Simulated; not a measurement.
**AlO (oxoaluminum) at 6 levels**

We compute a comparison of 6 runs (UHF/3-21G, U-wB97X/3-21G, UB2PLYP/6-31G, UB3LYP/6-31G, UBHLYP/6-31G, UPBE/3-21G) of AlO (oxoaluminum). 

The calculation is run with an electronic-structure code.

74 further runs of the same task are left out: 3 that didn't finish, 71 set aside as unsound or not needed.

**What is known from experiment.**

Q: How long is the bond?
A: A compiled value for the doublet Σ ground state is 1.6176 Å [4].

Q: What is known of its rotation and vibration?
A: For ²⁷Al¹⁶O in its ²Σ⁺ ground state, the compiled equilibrium rotational constant B_e is 0.6413856 cm⁻¹ [5]. The harmonic wavenumber ω_e is given as 979.49 cm⁻¹ [5] and 979.2 cm⁻¹ [1]. Both are harmonic constants, to be set beside a harmonic calculation; anharmonicity puts the observed fundamental lower by roughly 14 cm⁻¹.

Q: How strong is the bond?
A: Compiled spectroscopic data give D₀ = 4.23 × 10⁴ cm⁻¹, counted from the ground vibrational state [1]; this is about 5.2 eV. Two older compiled values lie on either side, at 106 kcal/mol (about 4.6 eV) [2] and 5.98 eV [3]. The first is preferred, since later determinations fall near 5.3 eV and the older two miss them widely.

Q: What separates D₀ from a calculated well depth?
A: Zero-point energy makes the well depth larger than D₀ by about 0.06 eV. A calculation without spin-orbit coupling adds roughly 0.02 eV more, because it misses the lowering of the separated atoms.

Q: What is the enthalpy of formation?
A: Compiled values for the gas are 91.2 kJ/mol [6] and 83.68 kJ/mol [7]. Both are old, and later evaluations are lower, near 67 kJ/mol.

Sources

[1] a printed reference work, on spectroscopic constants of ground-state diatomic molecules
[2] a printed reference work, on flame atomization and dissociation of metal compounds
[3] a printed reference work, on flame emission and atomic absorption spectrometry
[4] a printed reference work, on bond properties of heteronuclear diatomic molecules
[5] a printed reference work, on spectroscopic constants of diatomic molecules
[6] a printed reference work, on standard thermodynamic properties of inorganic substances
[7] a printed reference work, on thermochemical data of aluminium and boron compounds

The runs below aren't set against these values.

### Step 1. Starting point

AlO has 2 atoms, charge 0, and is taken as a doublet. As SMILES, `[O]=[Al]`. The Al2–O1 distance was set to 2.355 Å, away from the relaxed value.

Bond lengths: O1–Al2 2.355 Å.

### Step 2. The energy at UHF/3-21G (run 1)

Contents of run.yaml:

```yaml
crystal:
  periodic: [false, false, false]
  atoms:
    - {symbol: O, position_ang: [0.000000, 0.000000, -0.785050]}
    - {symbol: Al, position_ang: [0.000000, 0.000000, 1.570050]}
basis:
  gaussian: {orbitals: 3-21G.json}
magnetization: {spin_polarized: true, initial_magnetization: 1}
hamiltonian: {xc: hf}
accuracy: high
```

The basis set 3-21G is read from a file made from the Basis Set Exchange's data (not shown).

The run is started by

```
dft run run.yaml --threads 1 --pin off --max-ram 2610MiB --events-out events.jsonl --progress --plain --runs-dir runs
```

Standard output:

```text
Warning: RAYON_NUM_THREADS=1 ignored (pool sized by the plan → 1); use --threads N
Functional definition: HF
  name "HF"
  exchange = exact_x
  correlation = 0
398 factors; integrals over basis functions are off by at most 3.6e-9 eV
mean field evaluation 1: about -8560.3181 eV, gradient 3.5e1 eV
mean field evaluation 2: about -8560.3193 eV, gradient 3.5e1 eV
mean field evaluation 4: about -8568.5782 eV, gradient 7.7e0 eV
mean field evaluation 8: about -8569.6766 eV, gradient 4.3e-1 eV
mean field evaluation 16: about -8569.6850 eV, gradient 5.4e-6 eV
mean field evaluation 32: about -8569.6850 eV, gradient 6.5e-7 eV
mean field evaluation 64: about -8569.6847 eV, gradient 1.4e-1 eV
mean field evaluation 96: about -8570.6939 eV, gradient 4.3e-1 eV
mean field evaluation 128: about -8564.1119 eV, gradient 9.1e0 eV
mean field evaluation 160: about -8569.6530 eV, gradient 7.5e-1 eV
mean field evaluation 192: about -8568.5679 eV, gradient 9.5e0 eV
mean field evaluation 224: about -8570.3638 eV, gradient 1.5e-1 eV
mean field evaluation 256: about -8568.9253 eV, gradient 4.3e0 eV
mean field evaluation 288: about -8570.1461 eV, gradient 3.4e-1 eV
mean field evaluation 320: about -8570.2223 eV, gradient 7.7e-1 eV
mean field evaluation 352: about -8562.4591 eV, gradient 1.3e1 eV
mean field -8570.75316749 eV, -314.9693694400 hartree, gradient 1.5e-8 eV, S^2 0.883805; 11 other end points of the search recorded, 0 dependent functions left out
reference -8570.75316749 eV, -314.9693694400 hartree; 11, 10 occupied and 11, 12 virtual orbitals, 398 factors
Total energy: -8570.75316749 eV, -314.9693694400 hartree
```

It took 0.26 s on 1 thread of AMD EPYC 9R45 (Zen 5), shared host.

### Step 3. The energy at U-wB97X/3-21G (run 2)

Contents of in.yaml:

```yaml
basis:
  gaussian: {orbitals: 3-21G.json}
crystal:
  periodic: [false, false, false]
  atoms:
    - {symbol: O, position_ang: [0.000000, 0.000000, -0.785050]}
    - {symbol: Al, position_ang: [0.000000, 0.000000, 1.570050]}
magnetization: {spin_polarized: true, initial_magnetization: 1}
hamiltonian: {xc: {name: wB97X}}
accuracy: high
```

The basis set 3-21G is read from a file made from the Basis Set Exchange's data (not shown).

The run is started by

```
dft run in.yaml --threads 1 --pin off --max-ram 2610MiB --events-out events.jsonl --progress --plain --runs-dir runs
```

Standard output, shortened:

```text
Warning: RAYON_NUM_THREADS=1 ignored (pool sized by the plan → 1); use --threads N
Functional definition: wB97X
  name "wB97X"
[...]
      + exact_x_lr(omega)
[...]
      + integral(e_c_pw_opposite_spin*poly(b97_u_opposite, 1, cos1, cos2, cos3, cos4))
398 factors; integrals over basis functions are off by at most 3.6e-9 eV
149 factors; integrals over basis functions are off by at most 1.3e-9 eV
[...]
mean field -8592.01969811 eV, -315.7509000256 hartree, gradient 3.2e-8 eV, S^2 0.773936; 4 other end points of the search recorded, 0 dependent functions left out
reference -8592.01969607 eV, -315.7508999505 hartree; 11, 10 occupied and 11, 12 virtual orbitals, 398 factors
Total energy: -8592.01969607 eV, -315.7508999505 hartree
```

It took 6.6 s on 1 thread of AMD EPYC 9R45 (Zen 5), shared host; peak memory 0.31 GiB.

Runs 3 to 5 aren't shown in full; the table further down has their settings and results.

### Step 4. A single-point energy at UPBE/3-21G (run 6)

Contents of in.yaml:

```yaml
crystal:
  periodic: [false, false, false]
  atoms:
    - {symbol: O, position_ang: [0.000000, 0.000000, -0.785050]}
    - {symbol: Al, position_ang: [0.000000, 0.000000, 1.570050]}
basis:
  gaussian:
    orbitals: 3-21G.json
magnetization:
  spin_polarized: true
  initial_magnetization: 1
hamiltonian:
  xc: pbe
accuracy: high
```

The basis set 3-21G is read from a file made from the Basis Set Exchange's data (not shown).

The run is started by

```
dft run in.yaml --threads 1 --pin off --max-ram 2610MiB --events-out events.jsonl --progress --plain --runs-dir runs
```

Standard output, shortened:

```text
Warning: RAYON_NUM_THREADS=1 ignored (pool sized by the plan → 1); use --threads N
Functional definition: PBE
  name "PBE"
[...]
398 factors; integrals over basis functions are off by at most 3.6e-9 eV
[...]
mean field -8587.17349494 eV, -315.5728053439 hartree, gradient 5.0e-8 eV, S^2 0.779253; 7 other end points of the search recorded, 0 dependent functions left out
reference -8587.17349737 eV, -315.5728054331 hartree; 11, 10 occupied and 11, 12 virtual orbitals, 398 factors
Total energy: -8587.17349737 eV, -315.5728054331 hartree
```

Run time: 1.9 s. Hardware: 1 thread of AMD EPYC 9R45 (Zen 5), shared host.

### Step 5. The series

```
run          level  frozen core orbitals  energy (Eh)   ⟨S²⟩  wall time
  1      UHF/3-21G                     –  -314.969369  0.884     0.26 s
  2  U-wB97X/3-21G                     –  -315.750900  0.774      6.6 s
  3  UB2PLYP/6-31G                     6  -317.311258  0.773      1.9 s
  4   UB3LYP/6-31G                     –  -317.533583  0.768      1.3 s
  5   UBHLYP/6-31G                     –  -317.479990  0.769      1.5 s
  6     UPBE/3-21G                     –  -315.572805  0.779      1.9 s
```

### Step 6. Outcome

| quantity | value |
| --- | --- |
| run 6: total energy | -315.57281 Eh |
| run 6: ⟨S²⟩ | 0.779 |

What this shows: Totals of different functionals can't be ranked against each other. Spin contamination of the reference: run 1 ⟨S²⟩ = 0.88. All runs together took 13 s, the longest 6.6 s.
